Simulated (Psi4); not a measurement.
**HI (SMILES I): levels of theory compared**

Wanted: a comparison of 6 runs (HF/STO-3G, UHF/def2-QZVPP, PBE0/def2-SVP, LCCSD/def2-SVP, ACPF/def2-SVPD, CCSD/def2-TZVP) of HI. 

Program for the calculation: Psi4 1.11.

5 further runs of the same task are left out: 3 that didn't finish, 2 set aside as unsound or not needed.

**What is known from experiment.**

Hydrogen iodide is a heteronuclear diatomic molecule, described here as a gas by values taken from reference works.

The equilibrium H–I distance from microwave spectroscopy is $1.6090$ Å [9]. Other compilations give $1.608$ Å for the vapour [8] and $1.61$ Å, the latter resting mainly on molecular spectroscopy [7].

Infrared spectroscopy of the vapour places the H–I stretch at $2230\ \mathrm{cm^{-1}}$ [8]. The harmonic stretching constant, from a compilation of 1950, is $2309.53\ \mathrm{cm^{-1}}$ [15]. These are different quantities: anharmonicity puts the observed transition about $80\ \mathrm{cm^{-1}}$ below the harmonic constant, and it is the latter that corresponds to a frequency obtained from the curvature of the potential at its minimum.

For dissociation into gaseous hydrogen and iodine atoms at $298$ K, compiled thermochemical data give $71.3\ \mathrm{kcal\,mol^{-1}}$ [1]. A bond enthalpy at the same temperature, compiled from spectroscopic or mass-spectrometric work, is $71.4 \pm 0.2\ \mathrm{kcal\,mol^{-1}}$ [2], and a further tabulated bond energy is $70.5\ \mathrm{kcal\,mol^{-1}}$ [3]. Relative to a static well depth computed without spin–orbit coupling, the dissociation enthalpy at $298$ K is lowered by roughly $7\ \mathrm{kcal\,mol^{-1}}$ through the spin–orbit stabilisation of the free iodine atom and by roughly $3\ \mathrm{kcal\,mol^{-1}}$ through zero-point motion, while thermal terms raise it by roughly $1\ \mathrm{kcal\,mol^{-1}}$.

The enthalpy of formation of the gas from the elements, with solid iodine as the reference state, is positive. Values at $298$ K are $25.94\ \mathrm{kJ\,mol^{-1}}$ [4] and $25.9\ \mathrm{kJ\,mol^{-1}}$ [5]; another compilation gives a standard value of $26.50 \pm 0.1\ \mathrm{kJ\,mol^{-1}}$ [6]. The difference of about $0.6\ \mathrm{kJ\,mol^{-1}}$ exceeds the uncertainty quoted with the last figure, which is the one to prefer; the two lower values are outdated.

The electric dipole moment is small, with listed magnitudes of $0.45$ D [10] and $0.44$ D [12]. A value in SI units, $1.47 \times 10^{-30}\ \mathrm{C\,m}$ [11], also corresponds to $0.44$ D.

The mean polarisability, expressed as a volume, is $5.45$ Å$^3$ in one compilation [11] and $5.40$ Å$^3$ in an older one [13]. Molar refraction gives $5.12$ Å$^3$ [14], an older value that is somewhat low.

In the deuterated molecule DI, the nuclear quadrupole coupling of $^{127}\mathrm{I}$ has an absolute value of $1823$ MHz [16].

Sources

[1] a printed reference work, on bond dissociation energies of gaseous molecules
[2] a printed reference work, on ionic radii and diatomic bond strengths tables
[3] a printed reference work, on bond properties of heteronuclear diatomic molecules
[4] a printed reference work, on standard thermodynamic data of elements and compounds
[5] a printed reference work, on standard enthalpies of formation of common compounds
[6] a printed reference work, on standard thermodynamic data of inorganic substances
[7] a printed reference work, on bond energies and bond lengths of simple molecules
[8] a printed reference work, on XH stretching frequencies of simple hydrides
[9] a printed reference work, on bond lengths and angles of gas-phase inorganic molecules
[10] a printed reference work, on molecular shape, bond polarity and dipole moments
[11] a printed reference work, on molecular dipole moments, polarizabilities and electron affinities
[12] a printed reference work, on bond lengths and dipole moments of small molecules
[13] a printed reference work, on heats of formation and intermolecular forces of molecules
[14] a printed reference work, on dipole moments and polarizabilities of small molecules
[15] a printed reference work, on vibrational spectra and constants of diatomic molecules
[16] a printed reference work, on nuclear quadrupole coupling in diatomic halides

The runs below aren't set against these values.

### Step 1. The molecule

HI: 2 atoms, total charge 0, spin state singlet. As SMILES, `I`. Geometry: relaxed at PBE0-D4/def2-TZVP.

Bond lengths: I1–H2 1.610 Å.

### Step 2. A single-point energy at HF/STO-3G (run 1)

Contents of job.py:

```python
import psi4

psi4.set_memory(1600000000)
psi4.set_num_threads(1)
psi4.core.set_output_file('output.dat', False)

geom = psi4.geometry("""
0 1
I     -0.683900     0.245800    -0.346200
H      0.683900    -0.245800     0.346200
units angstrom
symmetry c1
""")

options = {'basis': 'STO-3G', 'puream': True, 'e_convergence': 1e-09, 'd_convergence': 1e-08, 'scf_type': 'pk'}
psi4.set_options(options)

E, wfn = psi4.energy('scf', molecule=geom, return_wfn=True)
print(f'scf energy: {E:.10f} Eh')
```

Run with:

```
$ python job.py
```

output.dat:

```text
[...]
  Running in c1 symmetry.
[...]
  Nuclear repulsion =   17.420572468940840
[...]
  Multiplicity = 1
[...]
  Nalpha       = 27
  Nbeta        = 27
[...]
    Number of basis functions: 28
[...]
   @RHF iter   1: -6851.21400767635078   -1.16958e+00   6.41525e-03 DIIS/ADIIS
[...]
   @RHF iter   6: -6851.25468671504404    1.00044e-11   1.51637e-09 DIIS
[...]
  @RHF Final Energy: -6851.25468671504404
   => Energetics <=
    Nuclear Repulsion Energy =             17.4205724689408399
    One-Electron Energy =               -9475.6525973291973060
    Two-Electron Energy =                2606.9773381452137073
    Total Energy =                      -6851.2546867150431353
[...]
 Multipole Moments:
 ------------------------------------------------------------------------------------
     Multipole            Electronic (a.u.)      Nuclear  (a.u.)        Total (a.u.)
 ------------------------------------------------------------------------------------
 L = 1.  Multiply by 2.5417464519 to convert [e a0] to [Debye]
 Dipole X            :          0.0000000           -0.0000000            0.0000000
 Dipole Y            :          0.0000000            0.0000000            0.0000000
 Dipole Z            :         -1.2234620            1.7479455            0.5244835
 Magnitude           :                                                    0.5244835
[...]
```

On the terminal:

```text
scf energy: -6851.2546867150 Eh
```

It took 1.9 s on 1 thread of AMD EPYC 7B13 (Zen 3), shared host; peak memory 0.18 GiB.

### Step 3. The charge distribution at UHF/def2-QZVPP (Cholesky decomposition, core potential) (run 2)

Contents of calc.py:

```python
import psi4

psi4.set_memory(1600000000)
psi4.set_num_threads(1)
psi4.core.set_output_file('run.log', False)

molecule = psi4.geometry("""
I     -0.683900     0.245800    -0.346200
H      0.683900    -0.245800     0.346200
""")

psi4.set_options({
    'basis': 'def2-QZVPP',
    'reference': 'uhf',
    'scf_type': 'cd',
})

E, wfn = psi4.energy('hf', return_wfn=True)
psi4.oeprop(wfn, 'WIBERG_LOWDIN_INDICES', 'MULTIPOLE(3)', 'ESP_AT_NUCLEI', 'MULLIKEN_CHARGES')
print('E =', round(E, 9))
```

Run with:

```
$ python calc.py
```

run.log:

```text
[...]
    !!!  WARNING: ECP capability is in beta. Please check occupations closely.  !!!
[...]
  Running in c2v symmetry.
[...]
  Nuclear repulsion =    8.217251164594737
[...]
  Multiplicity = 1
[...]
  Nalpha       = 13
  Nbeta        = 13
[...]
    Number of basis functions: 112
[...]
   @UHF iter   1:  -296.93746184933667   -2.74793e+00   1.36026e-02 ADIIS/DIIS
[...]
   @UHF iter   8:  -297.24368331062260   -3.56324e-08   5.95340e-07 DIIS
[...]
   @S^2 Observed:                2.664535259E-14
[...]
  @UHF Final Energy:  -297.24368331062260
   => Energetics <=
    Nuclear Repulsion Energy =              8.2172511645947370
    One-Electron Energy =                -534.4963572128050373
    Two-Electron Energy =                 229.0354227375877088
    Total Energy =                       -297.2436833106226004
  UHF NO Occupations:
  HONO-2 :    3 B1 2.0000000
  HONO-1 :    5 A1 2.0000000
[...]
 Multipole Moments:
 ------------------------------------------------------------------------------------
     Multipole            Electronic (a.u.)      Nuclear  (a.u.)        Total (a.u.)
 ------------------------------------------------------------------------------------
 L = 1.  Multiply by 2.5417464519 to convert [e a0] to [Debye]
 Dipole X            :          0.0000000            0.0000000            0.0000000
 Dipole Y            :          0.0000000           -0.0000000           -0.0000000
 Dipole Z            :         -2.2040528            2.4191337            0.2150809
 Magnitude           :                                                    0.2150809
 L = 2.  Multiply by 1.3450342976 to convert [e a0^2] to [Debye ang]
 Quadrupole XX       :        -21.5435520            0.0000000          -21.5435520
 Quadrupole XY       :          0.0000000            0.0000000            0.0000000
[...]
```

Standard output:

```text
E = -297.243683311
```

Run time: 12 s. Hardware: 1 thread of AMD EPYC 7B13 (Zen 3), shared host; peak memory 0.3 GiB.

Atomic charges (e):

| atom | Mulliken |
| --- | --- |
| I1 | -0.057 |
| H2 | +0.057 |

Runs 3 to 5 aren't shown in full; the table further down has their settings and results.

### Step 4. A single-point energy at CCSD/def2-TZVP (core potential) (run 6)

Contents of input.json:

```json
{
  "schema_name": "qcschema_input",
  "schema_version": 1,
  "molecule": {
    "schema_name": "qcschema_molecule",
    "schema_version": 2,
    "symbols": ["I", "H"],
    "geometry": [-1.2923837, 0.46449468, -0.65422318, 1.2923837, -0.46449468, 0.65422318],
    "molecular_charge": 0,
    "molecular_multiplicity": 1,
    "fix_symmetry": "c1"
  },
  "driver": "energy",
  "model": {
    "method": "ccsd",
    "basis": "def2-TZVP"
  },
  "keywords": {
    "num_frozen_docc": 4,
    "scf_type": "pk",
    "level_shift": 1.0,
    "df_basis_mp2": "def2-tzvp-ri",
    "maxiter": 50
  }
}
```

Run with:

```
$ psi4 --qcschema input.json -n 1 --memory 1600MB
```

stdout:

```text
[...]
    !!!  WARNING: ECP capability is in beta. Please check occupations closely.  !!!
[...]
  Running in c1 symmetry.
[...]
  Nuclear repulsion =    8.217251165212911
[...]
  Multiplicity = 1
[...]
  Nalpha       = 13
  Nbeta        = 13
[...]
    Number of basis functions: 56
[...]
   @RHF iter   1:  -297.15542957972889   -2.97504e+00   9.09048e-03 DIIS/ADIIS
[...]
   @RHF iter  10:  -297.24199992360502   -3.41061e-13   2.28901e-09 DIIS
[...]
  @RHF Final Energy:  -297.24199992360502
   => Energetics <=
    Nuclear Repulsion Energy =              8.2172511652129110
    One-Electron Energy =                -534.5001003761871061
    Two-Electron Energy =                 229.0408492873691273
    Total Energy =                       -297.2419999236050216
[...]
 Multipole Moments:
 ------------------------------------------------------------------------------------
     Multipole            Electronic (a.u.)      Nuclear  (a.u.)        Total (a.u.)
 ------------------------------------------------------------------------------------
 L = 1.  Multiply by 2.5417464519 to convert [e a0] to [Debye]
 Dipole X            :         -0.0000000            0.0000000           -0.0000000
 Dipole Y            :          0.0000000           -0.0000000            0.0000000
 Dipole Z            :         -2.1980254            2.4191337            0.2211084
 Magnitude           :                                                    0.2211084
[...]
      * MP2 total energy                      = -297.744777575859871
[...]
      * CCSD total energy                     = -297.723353516220072
[...]
```

The result, in JSON:

```text
{
 "driver": "energy",
 "model": {
  "method": "ccsd",
  "basis": "def2-TZVP"
 },
 "success": true,
 "return_result": -297.7233535162201,
 "properties": {
  "calcinfo_nbasis": 56,
  "calcinfo_nmo": 56,
  "calcinfo_nalpha": 13,
  "calcinfo_nbeta": 13,
  "calcinfo_natom": 2,
  "nuclear_repulsion_energy": 8.217251165212911,
  "return_energy": -297.7233535162201,
  "scf_one_electron_energy": -534.5001003761871,
  "scf_two_electron_energy": 229.04084928736913,
  "scf_dipole_moment": [-1.4621250092849124e-12, 8.189464860091241e-11, 0.221108377482075],
  "scf_total_energy": -297.241999923605,
  "scf_iterations": 10,
  "mp2_same_spin_correlation_energy": -0.18073176174884437,
  "mp2_opposite_spin_correlation_energy": -0.3220458905054732,
  "mp2_singles_energy": -4.680684976865869e-28,
  "mp2_doubles_energy": -0.5027776522543176,
  "mp2_correlation_energy": -0.5027776522543176,
  "mp2_total_energy": -297.74477757585987,
  "ccsd_same_spin_correlation_energy": -0.15933804348410785,
  "ccsd_opposite_spin_correlation_energy": -0.3220155491304089,
  "ccsd_singles_energy": 0.0,
  "ccsd_doubles_energy": -0.48135359261451677,
  "ccsd_correlation_energy": -0.48135359261451666,
  "ccsd_total_energy": -297.7233535162201,
  "ccsd_iterations": 11
 }
}
```

Run time: 5.1 s. Hardware: 1 thread of AMD EPYC 7B13 (Zen 3), shared host; peak memory 0.26 GiB.

### Step 5. The series

| run | level | task | integrals | energy (Eh) | HOMO energy (eV) | LUMO energy (eV) | HOMO–LUMO gap (eV) | wall time |
| --- | --- | --- | --- | --- | --- | --- | --- | --- |
| 1 | HF/STO-3G | energy | pk | -6851.254687 | -7.97 | 9.18 | 17.14 | 1.9 s |
| 2 | UHF/def2-QZVPP (Cholesky decomposition, core potential) | properties | cd | -297.243683 | -10.54 | 2.08 | 12.61 | 12 s |
| 3 | PBE0/def2-SVP (core potential) | gradient | pk | -298.306694 | -7.83 | -0.67 | 7.16 | 3.9 s |
| 4 | LCCSD/def2-SVP (core potential) | energy | pk | -297.377043 | -10.46 | 2.69 | 13.15 | 2.5 s |
| 5 | ACPF/def2-SVPD (core potential, Cartesian functions) | energy | pk | -297.389820 | -10.54 | 1.30 | 11.83 | 2.7 s |
| 6 | CCSD/def2-TZVP (core potential) | energy | pk | -297.723354 | -10.52 | 2.38 | 12.90 | 5.1 s |

### Step 6. Summary of results

```
                                          quantity          value
                               run 6: total energy  -297.72335 Eh
        run 6: HOMO energy (Hartree–Fock orbitals)      -10.52 eV
        run 6: LUMO energy (Hartree–Fock orbitals)        2.38 eV
      run 6: HOMO–LUMO gap (Hartree–Fock orbitals)       12.90 eV
run 6: correlation energy (4 core orbitals frozen)     -481.4 mEh
                              run 6: T1 diagnostic          0.007
```

What this shows: Over runs 1, 2, 3 the dipole moment (its size) runs from 0.55 D (UHF/def2-QZVPP) to 1.33 D (HF/STO-3G). Over runs 1, 2, 3 the HOMO–LUMO gap runs from 7.16 eV (PBE0/def2-SVP) to 17.14 eV (HF/STO-3G). Some runs of one species differ in core potentials or relativity; totals across that change don't compare. In run 1 the basis is minimal, so the values are rough. In run 1 relativity is left out where basis or elements ask for it. All runs together took 28 s, the longest 12 s.
